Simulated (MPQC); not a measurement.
**SiCl2 (SMILES Cl[Si]Cl) at B3LYP/STO-3G**

Wanted: a single-point energy of SiCl2. 

The results are computed with MPQC 2.3.1.

2 further runs of the same task are left out: 1 that didn't finish, 1 set aside as unsound or not needed.

**What is known from experiment.**

Dichlorosilylene is a bent triatomic molecule with a singlet ground state, ¹A₁. The properties below are for the gas and are quoted from reference works.

Spectroscopy gives a ground-state Si–Cl bond length r₀ of 2.068 Å and a Cl–Si–Cl angle of 101.5° [4]. The r₀ length includes zero-point motion and should exceed the equilibrium length of a static calculation by a few thousandths of an ångström. The symmetric stretch ν₁ lies at 521.6 cm⁻¹ and the bend ν₂ at 200.6 cm⁻¹ [4].

The origin T₀₀ of the transition from the ground state to the excited ¹B₁ state is at 30013.5 cm⁻¹ [4], about 3.7 eV. In the excited state the bond shortens to 2.032 Å and the angle opens to 123.4° [4]. Because the angle changes by 21.9°, a vertical excitation energy calculated at the ground-state geometry lies above T₀₀; the closer counterpart is the energy difference between the two relaxed states, corrected for their zero-point energies. Laser-induced fluorescence detects the molecule in silicon chloride or chlorine plasmas with excitation at 320 nm [5]. That photon energy is about 0.15 eV above the origin, so the wavelength does not mark the origin itself.

For the standard enthalpy of formation of the gas, one compilation lists −171 ± 3 kJ/mol from mass spectrometry, −167 kJ/mol from tensimetric work and −163 ± 2 kJ/mol from flow, static and equilibrium measurements [1]. Other compiled values are −169 ± 3 kJ/mol at 298 K [3] and −165.64 kJ/mol [2]. These values span 8 kJ/mol, and the stated error ranges of the two extremes do not overlap. They can expose a gross error in a calculated enthalpy but are not a fine test.

Sources

[1] a printed reference work, on structures and heats of formation of silylenes
[2] a printed reference work, on thermochemical and exergy tables of inorganic chemicals
[3] a printed reference work, on enthalpies of formation of free radicals
[4] a printed reference work, on spectroscopy of triatomic heavy carbene analogs
[5] a printed reference work, on laser-induced fluorescence detection of plasma species

This is context; the session makes no direct comparison.

**1. Starting point**

SiCl2: 3 atoms, total charge 0, spin state singlet. As SMILES, `Cl[Si]Cl`. Geometry: relaxed at GFN2-xTB.

Bond lengths: Si1–Cl2 2.052 Å, Si1–Cl3 2.052 Å. Angles: Cl2–Si1–Cl3 101.1°.

**2. A single-point energy at B3LYP/STO-3G**

mol.in

```
molecule<Molecule>: (
    symmetry = c1
    unit = angstrom
    { atoms geometry } = {
        Si [ 0.005140    -0.006950    -0.869340 ]
        Cl [ 1.581630    -0.018940     0.444080 ]
        Cl [ -1.586770     0.025890     0.425270 ]
    }
)
basis<GaussianBasisSet>: (
    name = "STO-3G"
    molecule = $:molecule
    basisdir = "."
    puream = yes
)
mpqc: (
    checkpoint = no
    savestate = no
    restart = no
    do_energy = yes
    do_gradient = no
    optimize = no
    mole<CLKS>: (
        molecule = $:molecule
        basis = $:basis
        total_charge = 0
        memory = 1000000000
        print_evals = yes
        print_npa = yes
        maxiter = 70
        value_accuracy = 1e-08
        functional<StdDenFunctional>: ( name = "B3LYP" )
        integrator<RadialAngularIntegrator>: ( grid = fine )
        guess_wavefunction<CLHF>: (
            molecule = $:molecule
            total_charge = 0
            memory = 1000000000
            value_accuracy = 1e-3
            basis<GaussianBasisSet>: (
                name = "STO-3G"
                molecule = $:molecule
            )
        )
    )
)
```

The basis set STO-3G is read from a file made from the Basis Set Exchange's data (not shown).

Command:

```
$ mpqc mol.in > mol.out
```

The log of the run:

```text
MPQC: Massively Parallel Quantum Chemistry
[...]
      CLSCF::init: total charge = 0
[...]
      nbasis = 27
[...]
      iter     1 energy = -1194.0905946220 delta = 5.25698e-01
[...]
  Integrated electron density error = -0.000190383232
  iter     1 energy = -1196.5559998305 delta = 5.43285e-01
  Integrated electron density error = -0.000044416275
  iter     2 energy = -1196.5626597220 delta = 2.17528e-02
[...]
  Integrated electron density error = -0.000006812546
  iter     7 energy = -1196.5670996804 delta = 3.72466e-06
  Integrated electron density error = -0.000006812546
  iter     8 energy = -1196.5670996780 delta = 3.75050e-07
  Integrated electron density error = -0.000006812544
  iter     9 energy = -1196.5670996802 delta = 1.80049e-07
  Integrated electron density error = -0.000006812544
  iter    10 energy = -1196.5670996802 delta = 1.49777e-08
[...]
  LUMO is    25   A =  -0.009092
  total scf energy = -1196.5670996802
Value of the MolecularEnergy: -1196.5670996802
[...]
        symmetry = c1
[...]
```

It took 1.6 s on 1 thread of Arm Neoverse N1, shared host; peak memory 0.31 GiB.

**3. Results**

At B3LYP/STO-3G:

```
     quantity           value
 total energy  -1196.56710 Eh
  HOMO energy        -5.37 eV
  LUMO energy        -0.25 eV
HOMO–LUMO gap         5.12 eV
```
